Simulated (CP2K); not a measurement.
**CF4 (SMILES FC(F)(F)F): HF/aug-cc-pVDZ**

What is the energy change on altering one bond length of CF4 at HF/aug-cc-pVDZ? 

Program for the calculation: CP2K 2026.2.

**What is known from experiment.**

Reference works give the enthalpy of formation of the gas from the elements as −933.03 kJ/mol under standard conditions [1] and as −933.2 kJ/mol [2]; a compiled value for 0 K is −927.9 kJ/mol [3]. The last is the closest to a calculated reaction energy, but it still contains zero-point motion. That of the molecule amounts to roughly 45 kJ/mol and is offset only in part by that of the elements.

The mean static polarisability, from the dielectric constant, is compiled as 4.270 × 10⁻⁴⁰ C² m² J⁻¹ [5]. A compiled polarisability volume of 38.38 × 10⁻²⁵ cm³ [6] is the same quantity in other units, and the two agree. A dielectric measurement also takes in the vibrational polarisation, which is large for the strongly polar C–F bonds, so a purely electronic polarisability at fixed nuclei lies lower.

The compiled proton affinity is 529.3 kJ/mol [4]. X-ray photoelectron spectroscopy of the free molecule gave a C 1s binding energy of 301.8 ± 0.2 eV, a compiled value from work of 1970 [7].

Two values are less secure. The compiled F 1s binding energy, 695.0 ± 0.2 eV by the same technique [7], is an old one and lies somewhat below later determinations. The first ionisation energy is compiled as 16.0 eV [8], but CF₄⁺ dissociates promptly to CF₃⁺ and F, so this figure is unsuitable for comparison with an adiabatic energy.

Sources

[1] a printed reference work, on standard thermodynamic data of inorganic and organic substances
[2] a printed reference work, on thermochemical and physical properties of inorganic compounds
[3] a printed reference work, on standard thermodynamic properties of substances
[4] a printed reference work, on gas-phase proton affinities of small molecules
[5] a printed reference work, on molecular polarisabilities and hyperpolarisabilities of small molecules
[6] a printed reference work, on physical properties of adsorbate gases and vapors
[7] a printed reference work, on core-level binding energies of small gas molecules
[8] a printed reference work, on ionization and energy loss in detector gases

The runs below aren't set against these values.

**1. The structure to begin with**

CF4 has 5 atoms, charge 0, and is taken as a singlet. SMILES: `FC(F)(F)F`. The shape is that of a PBE0-D4/def2-TZVP optimisation.

Bond lengths: F1–C2 1.318 Å, C2–F3 1.318 Å, C2–F4 1.318 Å, C2–F5 1.318 Å. Angles: F1–C2–F3 109.5°, F1–C2–F4 109.5°, F1–C2–F5 109.5°, F3–C2–F4 109.5°, F3–C2–F5 109.5°, F4–C2–F5 109.5°.

**2. A single-point energy at HF/aug-cc-pVDZ**

calc.inp

```
&GLOBAL
    PROJECT calc
    RUN_TYPE ENERGY
    PRINT_LEVEL MEDIUM
&END GLOBAL

&FORCE_EVAL
    METHOD QS
    &DFT
        BASIS_SET_FILE_NAME ./aug_cc_pvdz.basis
        POTENTIAL_FILE_NAME POTENTIAL
        &QS
            METHOD GAPW
            EPS_DEFAULT 1.0E-10
        &END QS
        &MGRID
            CUTOFF 280
            REL_CUTOFF 50
            NGRIDS 4
        &END MGRID
        &POISSON
            PERIODIC NONE
            POISSON_SOLVER MULTIPOLE
        &END POISSON
        &SCF
            SCF_GUESS ATOMIC
            EPS_SCF 1.0E-07
            MAX_SCF 150
            ADDED_MOS 10
            &DIAGONALIZATION
                ALGORITHM STANDARD
            &END DIAGONALIZATION
            &MIXING
                METHOD DIRECT_P_MIXING
                ALPHA 0.4
            &END MIXING
        &END SCF
        &XC
            &XC_FUNCTIONAL NONE
            &END XC_FUNCTIONAL
            &HF
                FRACTION 1
                &SCREENING
                    EPS_SCHWARZ 1.0E-10
                &END SCREENING
                &MEMORY
                    MAX_MEMORY 1050
                &END MEMORY
            &END HF
        &END XC
        &PRINT
            &MOMENTS
                PERIODIC F
                REFERENCE COM
                MAX_MOMENT 1
            &END MOMENTS
            &MO ON
                ENERGIES T
                OCCUPATION_NUMBERS T
                NDIGITS 6
                &EACH
                    QS_SCF 0
                &END EACH
                ADD_LAST NUMERIC
            &END MO
            &LOWDIN ON
            &END LOWDIN
            &HIRSHFELD OFF
            &END HIRSHFELD
        &END PRINT
    &END DFT
    &SUBSYS
        &CELL
            ABC 10.6 10.6 10.6
            PERIODIC NONE
        &END CELL
        &COORD
            F      4.296200     5.116800     6.277850
            C      5.156300     5.076800     5.280050
            F      6.303800     4.590200     5.708450
            F      4.682300     4.305500     4.322150
            F      5.342900     6.294500     4.811650
        &END COORD
        &KIND F
            BASIS_SET aug-cc-pVDZ
            POTENTIAL ALL
            LEBEDEV_GRID 194
            RADIAL_GRID 100
        &END KIND
        &KIND C
            BASIS_SET aug-cc-pVDZ
            POTENTIAL ALL
            LEBEDEV_GRID 194
            RADIAL_GRID 100
        &END KIND
    &END SUBSYS
&END FORCE_EVAL
```

Launch:

```console
$ OMP_NUM_THREADS=1 cp2k.psmp -i calc.inp -o calc.out
```

Output:

```text
CP2K| version string:                                       CP2K version 2026.2
[...]
 GLOBAL| Method name                                                        CP2K
[...]
 GLOBAL| Run type                                                         ENERGY
[...]
 DFT| Spin restricted Kohn-Sham (RKS) calculation                            RKS
 DFT| Multiplicity                                                             1
[...]
 DFT| Charge                                                                   0
[...]
 QS| Method:                                                                GAPW
[...]
 QS| Density cutoff [a.u.]:                                                140.0
[...]
 QS| Relative density cutoff [a.u.]:                                        25.0
[...]
                             - Atoms:                                          5
[...]
                             - Spherical basis functions:                    115
[...]
 Number of electrons:                                                         42
[...]
     1 P_Mix/Diag. 0.40E+00    6.0     1.07791921      -436.7187241034 -4.37E+02
[...]
    17 DIIS/Diag.  0.25E-07    0.4     0.00000003      -435.6939676093 -5.68E-13
  *** SCF run converged in    17 steps ***
[...]
  Overlap energy of the core charge distribution:               0.00000012510634
  Self energy of the core charge distribution:               -447.36630535824401
  Core Hamiltonian energy:                                    -26.31178059923971
  Hartree energy:                                              57.38265067219005
  Exchange-correlation energy:                                  0.00000000000000
  Hartree-Fock Exchange energy:                               -45.51500368810623
[...]
                     Mulliken Population Analysis
 #  Atom  Element  Kind  Atomic population                           Net charge
       1     F        1          9.518606                             -0.518606
       2     C        2          3.925485                              2.074515
       3     F        1          9.518633                             -0.518633
       4     F        1          9.518678                             -0.518678
       5     F        1          9.518598                             -0.518598
 # Total charge                             42.000000                 -0.000000
[...]
  Dipole moment [Debye]
    X=  0.1595433E-03 Y=  0.6992504E-03 Z=  0.3030080E-03  Total=      0.0007786
 ENERGY| Total FORCE_EVAL ( QS ) energy [hartree]           -435.693967609261165
[...]
```

It took 14 s on 1 thread of Arm Neoverse V2, shared host; peak memory 0.65 GiB.

**3. The distorted shape, same level**

molecule.xyz

```xyz
5

F     -0.707905     0.256682     1.276860
C      0.152195     0.216682     0.279060
F      1.299695    -0.269918     0.707460
F     -0.464000    -0.786000    -0.966200
F      0.338795     1.434382    -0.189340
```

gas.inp

```
&FORCE_EVAL
 METHOD QUICKSTEP
 &DFT
  BASIS_SET_FILE_NAME ./aug_cc_pvdz.basis
  POTENTIAL_FILE_NAME POTENTIAL
  &QS
   METHOD GAPW
   EPS_DEFAULT 1.0E-10
  &END QS
  &MGRID
   CUTOFF 280
   REL_CUTOFF 50
   NGRIDS 4
  &END MGRID
  &POISSON
   PERIODIC NONE
   POISSON_SOLVER MULTIPOLE
  &END POISSON
  &SCF
   SCF_GUESS ATOMIC
   EPS_SCF 1.0E-07
   MAX_SCF 80
   ADDED_MOS 5
   &DIAGONALIZATION
    ALGORITHM STANDARD
   &END DIAGONALIZATION
   &MIXING
    METHOD DIRECT_P_MIXING
    ALPHA 0.4
   &END MIXING
  &END SCF
  &XC
   &XC_FUNCTIONAL NONE
   &END XC_FUNCTIONAL
   &HF
    FRACTION 1
    &SCREENING
     EPS_SCHWARZ 1.0E-10
    &END SCREENING
    &MEMORY
     MAX_MEMORY 1050
    &END MEMORY
   &END HF
  &END XC
  &PRINT
   &MOMENTS
    PERIODIC F
    REFERENCE COM
    MAX_MOMENT 1
   &END MOMENTS
   &MO ON
    ENERGIES T
    OCCUPATION_NUMBERS T
    NDIGITS 6
    &EACH
     QS_SCF 0
    &END EACH
    ADD_LAST NUMERIC
   &END MO
   &LOWDIN ON
   &END LOWDIN
   &HIRSHFELD OFF
   &END HIRSHFELD
  &END PRINT
 &END DFT
 &SUBSYS
  &CELL
   ABC 10.6 10.8 10.8
   PERIODIC NONE
  &END CELL
  &TOPOLOGY
   COORD_FILE_NAME molecule.xyz
   COORD_FILE_FORMAT XYZ
   &CENTER_COORDINATES
   &END CENTER_COORDINATES
  &END TOPOLOGY
  &KIND F
   BASIS_SET aug-cc-pVDZ
   POTENTIAL ALL
   LEBEDEV_GRID 194
   RADIAL_GRID 100
  &END KIND
  &KIND C
   BASIS_SET aug-cc-pVDZ
   POTENTIAL ALL
   LEBEDEV_GRID 194
   RADIAL_GRID 100
  &END KIND
 &END SUBSYS
&END FORCE_EVAL

&GLOBAL
 PROJECT gas
 RUN_TYPE ENERGY
 PRINT_LEVEL MEDIUM
&END GLOBAL
```

Launch:

```console
$ OMP_NUM_THREADS=1 cp2k.psmp gas.inp > gas.out
```

Output:

```text
CP2K| version string:                                       CP2K version 2026.2
[...]
 GLOBAL| Method name                                                        CP2K
[...]
 GLOBAL| Run type                                                         ENERGY
[...]
 DFT| Spin restricted Kohn-Sham (RKS) calculation                            RKS
 DFT| Multiplicity                                                             1
[...]
 DFT| Charge                                                                   0
[...]
 QS| Method:                                                                GAPW
[...]
 QS| Density cutoff [a.u.]:                                                140.0
[...]
 QS| Relative density cutoff [a.u.]:                                        25.0
[...]
                             - Atoms:                                          5
[...]
                             - Spherical basis functions:                    115
[...]
 Number of electrons:                                                         42
[...]
     1 P_Mix/Diag. 0.40E+00    5.8     1.07634879      -436.1368978900 -4.36E+02
[...]
    22 DIIS/Diag.  0.64E-07    0.5     0.00000003      -435.6149054868 -1.71E-13
  *** SCF run converged in    22 steps ***
[...]
  Overlap energy of the core charge distribution:               0.00000009386502
  Self energy of the core charge distribution:               -447.36630535824401
  Core Hamiltonian energy:                                    -26.98782344630984
  Hartree energy:                                              57.97162125758304
  Exchange-correlation energy:                                  0.00000000000000
  Hartree-Fock Exchange energy:                               -45.29973573387200
[...]
                     Mulliken Population Analysis
 #  Atom  Element  Kind  Atomic population                           Net charge
       1     F        1          9.461924                             -0.461924
       2     C        2          4.047884                              1.952116
       3     F        1          9.461974                             -0.461974
       4     F        1          9.566326                             -0.566326
       5     F        1          9.461892                             -0.461892
 # Total charge                             42.000000                  0.000000
[...]
  Dipole moment [Debye]
    X=  0.6414487E+00 Y=  0.1043480E+01 Z=  0.1295768E+01  Total=      1.7830649
 ENERGY| Total FORCE_EVAL ( QS ) energy [hartree]           -435.614905486817349
[...]
```

Wall time 17 s (1 thread of Arm Neoverse V2, shared host); peak memory 0.73 GiB.

**4. What came out**

At HF/aug-cc-pVDZ:

| quantity | value |
| --- | --- |
| first shape: total energy | -435.69397 Eh |
| first shape: dipole moment | 0.00 D |
| first shape: HOMO energy | -18.64 eV |
| first shape: LUMO energy | 2.17 eV |
| first shape: HOMO–LUMO gap | 20.81 eV |
| distorted shape: total energy | -435.61491 Eh |
| distorted shape: dipole moment | 1.78 D |
| distorted shape: HOMO energy | -17.09 eV |
| distorted shape: LUMO energy | 1.84 eV |
| distorted shape: HOMO–LUMO gap | 18.93 eV |
| energy change with the C2–F4 bond stretched from 1.318 to 1.713 Å | 2.151 eV |

In words: With the C2–F4 bond stretched from 1.318 to 1.713 Å the energy rises by 2.15 eV (50 kcal/mol). The first shape isn't relaxed at this level, so the change isn't measured from a minimum.
